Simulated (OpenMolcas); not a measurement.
# P2 (SMILES P#P): a chain of runs

Wanted: the energy (UHF/STO-3G), then the energy (CASSCF(4,4)/STO-3G), then the energy (CASPT2(4,4)/STO-3G), then the energy (SC-NEVPT2(4,4)/STO-3G), then the energy (MRCI(4,4)/STO-3G) of P2. 

The results are computed with OpenMolcas 26.06.

1 further run of the same task is left out (for a known fault of the program).

**Experimental background.**

Diphosphorus, P₂: measured properties of the free molecule

All the values here are for P₂ in the gas and are taken from reference works.

Spectroscopy gives the geometry and the vibration of the molecule in its electronic ground state, X ¹Σg⁺. Ultraviolet spectroscopy puts the equilibrium P–P distance at 1.8931 Å [8]. Other compiled equilibrium distances are 1.8939 Å [5] and 1.89 Å [7], so the two more closely quoted lengths differ by 0.0008 Å. The harmonic vibrational constant ωₑ is given as 780.89 cm⁻¹ [5] and 780.8 cm⁻¹ [7]. Both are harmonic constants, to be compared with a calculated harmonic frequency; the observed fundamental lies a few cm⁻¹ lower because the bond is anharmonic.

Ionisation of the neutral molecule requires 10.53 eV [9] or 10.56 eV [7], a difference of 0.03 eV.

For dissociation into two phosphorus atoms, the energy D₀ of the ground state is 5.031 eV [5]. A second compilation gives a dissociation energy of 5.03 eV [6], and a third gives a P–P bond energy of 117 kcal/mol [4], or about 5.1 eV. D₀ is counted from the lowest vibrational level, so the well depth from a static calculation has to be reduced by the zero-point energy, about 0.05 eV, before the two are compared.

Thermochemical data give the enthalpy of formation of the gas from white phosphorus. The compiled values are 144.0 ± 2 kJ/mol at 298.15 K [3] and 143.65 ± 2.1 kJ/mol [1], which agree well within their uncertainties. An older value, 33.82 kcal/mol at 298.15 K [2], is lower by roughly 2 kJ/mol. White phosphorus is not the most stable form of the element, and a calculation that takes black phosphorus as its reference should give a larger enthalpy of formation.

Sources

[1] a printed reference work, on standard thermodynamic properties of minerals and elements
[2] a printed reference work, on heats and free energies of formation of compounds
[3] a printed reference work, on standard thermochemical values of elements and compounds
[4] a printed reference work, on lone pairs, electronegativity and diatomic bond energies
[5] a printed reference work, on spectroscopic constants of diatomic molecules
[6] a printed reference work, on electron affinities and diatomic molecule dissociation energies
[7] a printed reference work, on atomic polarizabilities and spectroscopic constants of diatomic molecules
[8] a printed reference work, on gas-phase molecular structures of inorganic molecules
[9] a printed reference work, on ionic radii, ionisation potentials and electron affinities

This is context; the session makes no direct comparison.

**1. Starting point**

The species is P2 (2 atoms), meant as a singlet with charge 0. SMILES: `P#P`. The bond length is the measured one.

Bond lengths: P1–P2 1.893 Å.

**2. The energy at UHF/STO-3G (run 1)**

step1.input

```
* P2 Hartree-Fock

&GATEWAY
  BASLIB
  $CurrDir
  COORD
  2
  angstrom
  P        0.000000       0.000000       0.000000
  P        0.000000       0.000000       1.893400
  BASIS
  STO-3G
  GROUP
  NoSym

&SEWARD

&SCF
  UHF
  SCRAMBLE
  0.25
  PRORBITALS
  1 1
```

The basis set STO-3G is read from a file made from the Basis Set Exchange's data (not shown).

Run with:

```
$ export MOLCAS_MEM=1860
$ pymolcas step1.input > step1.log
```

What it wrote:

```text
--- Start Module: gateway ---
[...]
--- Stop Module: gateway /rc=_RC_ALL_IS_WELL_ ---
--- Start Module: seward ---
[...]
      Basis functions           18
--- Stop Module: seward /rc=_RC_ALL_IS_WELL_ ---
--- Start Module: scf ---
[...]
       Convergence after  35 Iterations
[...]
::    Total SCF energy                               -673.7973738473
[...]
      Total spin, S                                     0.7041282399
[...]
      Total electronic charge=   30.000000
      Total            charge=   -0.000000
[...]
      Dipole Moment (debye):
      Origin of the operator (angstrom)=    0.0000    0.0000    0.9467
                   X=  3.0475E-07               Y= -9.7165E-07               Z= -8.3699E-07           Total=  1.3181E-06
      Quadrupole Moment (debye*angstrom):
[...]
--- Stop Module: scf /rc=_RC_ALL_IS_WELL_ ---
[...]
```

Wall time 2.1 s (1 thread of Arm Neoverse V1, shared host); peak memory 0.37 GiB.

**3. A single-point energy at CASSCF(4,4)/STO-3G (run 2)**

step2.inp

```
>>> EXPORT MOLCAS_PRINT=2

&GATEWAY
  BasLib = $CurrDir
  Coord
  2
  angstrom
  P        0.000000       0.000000       0.000000
  P        0.000000       0.000000       1.893400
  Basis = STO-3G
  Group = NoSym

&SEWARD

&RASSCF
  FileOrb = $CurrDir/step1.UnaOrb
  Spin = 1
  Nactel = 4 0 0
  Inactive = 13
  Ras2 = 4
  OrbListing = Nothing
  OrbAppear = Compact
```

The basis set STO-3G is read from a file made from the Basis Set Exchange's data (not shown).

Run with:

```
$ export MOLCAS_MEM=1860
$ pymolcas step2.inp > step2.log
```

What it wrote:

```text
--- Start Module: gateway ---
[...]
--- Stop Module: gateway /rc=_RC_ALL_IS_WELL_ ---
--- Start Module: seward ---
[...]
      Basis functions           18
--- Stop Module: seward /rc=_RC_ALL_IS_WELL_ ---
--- Start Module: rasscf ---
[...]
      Number of active orbitals                  4
[...]
      Spin quantum number                      0.0
[...]
      Active orbitals                            4
[...]
      Number of CSFs                            20
[...]
      Number of root(s) required                 1
[...]
      Convergence after  5 iterations
[...]
      printout of CI-coefficients larger than  0.05 for root  1
      energy=    -673.860424
      conf/sym  1111     Coeff  Weight
             1  2200  -0.92134 0.84886
             6  2020   0.22041 0.04858
            10  udud  -0.18889 0.03568
            14  0202   0.22041 0.04858
            15  uudd  -0.07219 0.00521
            20  0022  -0.10535 0.01110
      Natural orbitals and occupation numbers for root  1
      sym 1:   1.837760   1.837760   0.162240   0.162240
      ************************************************************************************************************************
      *                                                    Final results                                                     *
[...]
::    RASSCF root number  1 Total energy:   -673.86042366
[...]
      Total electronic charge=   30.000000
      Total            charge=   -0.000000
[...]
      Dipole Moment (debye):
      Origin of the operator (angstrom)=    0.0000    0.0000    0.9467
                   X= -7.8248E-08               Y=  2.9103E-07               Z= -1.3226E-05           Total=  1.3230E-05
      Quadrupole Moment (debye*angstrom):
[...]
--- Stop Module: rasscf /rc=_RC_ALL_IS_WELL_ ---
[...]
```

Wall time 1.5 s (1 thread of Arm Neoverse V1, shared host); peak memory 0.37 GiB.

**4. The energy at CASPT2(4,4)/STO-3G (run 3)**

step3.inp

```
&GATEWAY
BasLib
$CurrDir
Coord
2
angstrom
P        0.000000       0.000000       0.000000
P        0.000000       0.000000       1.893400
Basis
STO-3G
Group
NoSym
&SEWARD
&RASSCF
FileOrb
$CurrDir/step2.RasOrb
Spin
1
Nactel
4 0 0
Inactive
13
Ras2
4
OrbListing
Nothing
OrbAppear
Compact
&CASPT2
Imaginary
0.1
Frozen
10
```

The basis set STO-3G is read from a file made from the Basis Set Exchange's data (not shown).

Run with:

```
$ export MOLCAS_MEM=1860
$ pymolcas step3.inp > step3.log
```

What it wrote:

```text
--- Start Module: gateway ---

                                              &GATEWAY

                       available to each process: 1.9 GB of memory, 1 thread

 Basis Set     1 Label: P.STO-3G
 Basis set is read from library:.
 basistype.tbl is not found

++    Symmetry information:
      ---------------------

                    Character Table for C1

                             E
                    a        1  x, y, xy, Rz, z, xz, Ry, yz, Rx, I
--

++    Basis set information:
      ----------------------

[... 160 lines left out ...]
      Note: transformation to natural orbitals
[... 12 lines left out ...]
      Natural orbitals and occupation numbers for root  1
[... 20 lines left out ...]
      Final state energy(ies):
[... 45 lines left out ...]
      Natural orbitals for root   1 are written to the RASORB.1 file
[... 71 lines left out ...]
 Compute H0 matrices for state    1
[... 4 lines left out ...]
********************************************************************************
  CASPT2 EQUATION SOLUTION
--------------------------------------------------------------------------------
 Invalid disk address                    -8
 I/O error in DaFile_checkarg
 Unit =                    45

--- Stop Module: caspt2 /rc=-6 ---

.########################.
.# Non-zero return code #.
.########################.

    Timing: Wall=1.38 User=1.01 System=0.36
```

Wall time 1.6 s (1 thread of Arm Neoverse V1, shared host); peak memory 0.37 GiB.

The program stopped with an error.

**5. A single-point energy at SC-NEVPT2(4,4)/STO-3G (run 4)**

step4.inp

```
>>> EXPORT MOLCAS_PRINT=2
&GATEWAY
BasLib=$CurrDir
Coord
2
angstrom
P        0.000000       0.000000       0.000000
P        0.000000       0.000000       1.893400
Basis=STO-3G
Group=NoSym
&SEWARD
&RASSCF
FileOrb=$CurrDir/step2.RasOrb
Spin=1
Nactel=4 0 0
Inactive=13
Ras2=4
OrbListing=Nothing
OrbAppear=Compact
&CASPT2
SC-NEVPT2
Frozen=10
```

The basis set STO-3G is read from a file made from the Basis Set Exchange's data (not shown).

Run with:

```
$ export MOLCAS_MEM=1860
$ pymolcas step4.inp > step4.log
```

What it wrote:

```text
--- Start Module: gateway ---
[...]
--- Stop Module: gateway /rc=_RC_ALL_IS_WELL_ ---
[...]
      Basis functions           18
[...]
      Number of active orbitals                  4
[...]
      Spin quantum number                      0.0
[...]
      Active orbitals                            4
[...]
      Number of CSFs                            20
[...]
      Number of root(s) required                 1
[...]
      Convergence after  4 iterations
[...]
      printout of CI-coefficients larger than  0.05 for root  1
      energy=    -673.860424
      conf/sym  1111     Coeff  Weight
             1  2200  -0.92133 0.84886
             6  2020   0.22041 0.04858
            10  udud  -0.18889 0.03568
            14  0202   0.22041 0.04858
            15  uudd  -0.07219 0.00521
            20  0022  -0.10535 0.01110
      Natural orbitals and occupation numbers for root  1
      sym 1:   1.837759   1.837759   0.162241   0.162241
      ************************************************************************************************************************
      *                                                    Final results                                                     *
[...]
::    RASSCF root number  1 Total energy:   -673.86042366
[...]
      Total electronic charge=   30.000000
      Total            charge=   -0.000000
[...]
      Dipole Moment (debye):
      Origin of the operator (angstrom)=    0.0000    0.0000    0.9467
                   X= -3.2349E-08               Y=  1.2000E-07               Z= -1.2601E-06           Total=  1.2662E-06
      Quadrupole Moment (debye*angstrom):
[...]
      E2 (Variational):          -0.0338503234
[...]
      E2 (Variational):          -0.0337451428
      Total energy:            -673.8941688021
[...]
      Reference weight:           0.97837
[...]
::    SC-NEVPT2 Root  1     Total energy:   -673.89416880
[...]
```

It took 1.6 s on 1 thread of Arm Neoverse V1, shared host; peak memory 0.37 GiB.

**6. A single-point energy at MRCI(4,4)/STO-3G (run 5)**

step5.inp

```
&GATEWAY
  BasLib = $CurrDir
  Coord
  2
  angstrom
  P        0.000000       0.000000       0.000000
  P        0.000000       0.000000       1.893400
  Basis = STO-3G
  Group = NoSym

&SEWARD

&RASSCF
  FileOrb = $CurrDir/step2.RasOrb
  Spin = 1
  Nactel = 4 0 0
  Inactive = 13
  Ras2 = 4
  OrbListing = Nothing
  OrbAppear = Compact

&MOTRA
  LumOrb
  Frozen = 10

&GUGA
  Electrons = 10
  Spin = 1
  Inactive = 3
  Active = 4
  CIAll = 1

&MRCI
  SDCI
```

The basis set STO-3G is read from a file made from the Basis Set Exchange's data (not shown).

Run with:

```
$ export MOLCAS_MEM=1860
$ pymolcas step5.inp > step5.log
```

What it wrote:

```text
--- Start Module: gateway ---
[...]
      Basis functions           18
[...]
      Number of active orbitals                  4
[...]
      Spin quantum number                      0.0
[...]
      Active orbitals                            4
[...]
      Number of CSFs                            20
[...]
      Number of root(s) required                 1
[...]
      Convergence after  4 iterations
[...]
      printout of CI-coefficients larger than  0.05 for root  1
      energy=    -673.860424
      conf/sym  1111     Coeff  Weight
             1  2200  -0.92133 0.84886
             6  2020   0.22041 0.04858
            10  udud  -0.18889 0.03568
            14  0202   0.22041 0.04858
            15  uudd  -0.07219 0.00521
            20  0022  -0.10535 0.01110
      Natural orbitals and occupation numbers for root  1
      sym 1:   1.837759   1.837759   0.162241   0.162241
      ************************************************************************************************************************
      *                                                    Final results                                                     *
[...]
::    RASSCF root number  1 Total energy:   -673.86042366
[...]
      Dipole Moment (debye):
      Origin of the operator (angstrom)=    0.0000    0.0000    0.9467
                   X= -3.2349E-08               Y=  1.2000E-07               Z= -1.2601E-06           Total=  1.2662E-06
      Quadrupole Moment (debye*angstrom):
[...]
--- Start Module: guga ---
[...]
       (But an ACPF correction will be computed)
       USE THE DEFAULT ACPF G-VALUE GFAC=  0.20000000000000001
[...]
                      CI ENERGY:  -673.90350189
[...]
                ACPF CORRECTION:    -0.00128417
[...]
     ACPF CORRECTION:     -0.00128417
[...]
  CI State   1     Total energy:   -673.90350189     QDav:     -0.00161726     QACPF:     -0.00128417
[...]
```

It took 1.8 s on 1 thread of Arm Neoverse V1, shared host; peak memory 0.37 GiB.

**7. Outcome**

| quantity | value |
| --- | --- |
| run 1, UHF/STO-3G: total energy | -673.79737 Eh |
| run 1, UHF/STO-3G: dipole moment | 0.00 D |
| run 1, UHF/STO-3G: HOMO energy | -6.48 eV |
| run 1, UHF/STO-3G: LUMO energy | 7.88 eV |
| run 1, UHF/STO-3G: HOMO–LUMO gap | 14.36 eV |
| run 1, UHF/STO-3G: ⟨S²⟩ | 1.200 |
| run 2, CASSCF(4,4)/STO-3G: total energy | -673.86042 Eh |
| run 2, CASSCF(4,4)/STO-3G: dipole moment (CASSCF density) | 0.00 D |
| run 4, SC-NEVPT2(4,4)/STO-3G: total energy | -673.89417 Eh |
| run 4, SC-NEVPT2(4,4)/STO-3G: dipole moment (CASSCF density) | 0.00 D |
| run 5, MRCI(4,4)/STO-3G: total energy | -673.90350 Eh |
| run 5, MRCI(4,4)/STO-3G: dipole moment (CASSCF density) | 0.00 D |
| run 3, CASPT2(4,4)/STO-3G | no result (crashed) |

**Reading.** ⟨S²⟩ (run 1, UHF/STO-3G) is 1.20 where a pure singlet has 0.00: the reference is spin-contaminated. 1 of the 5 runs did not end normally.
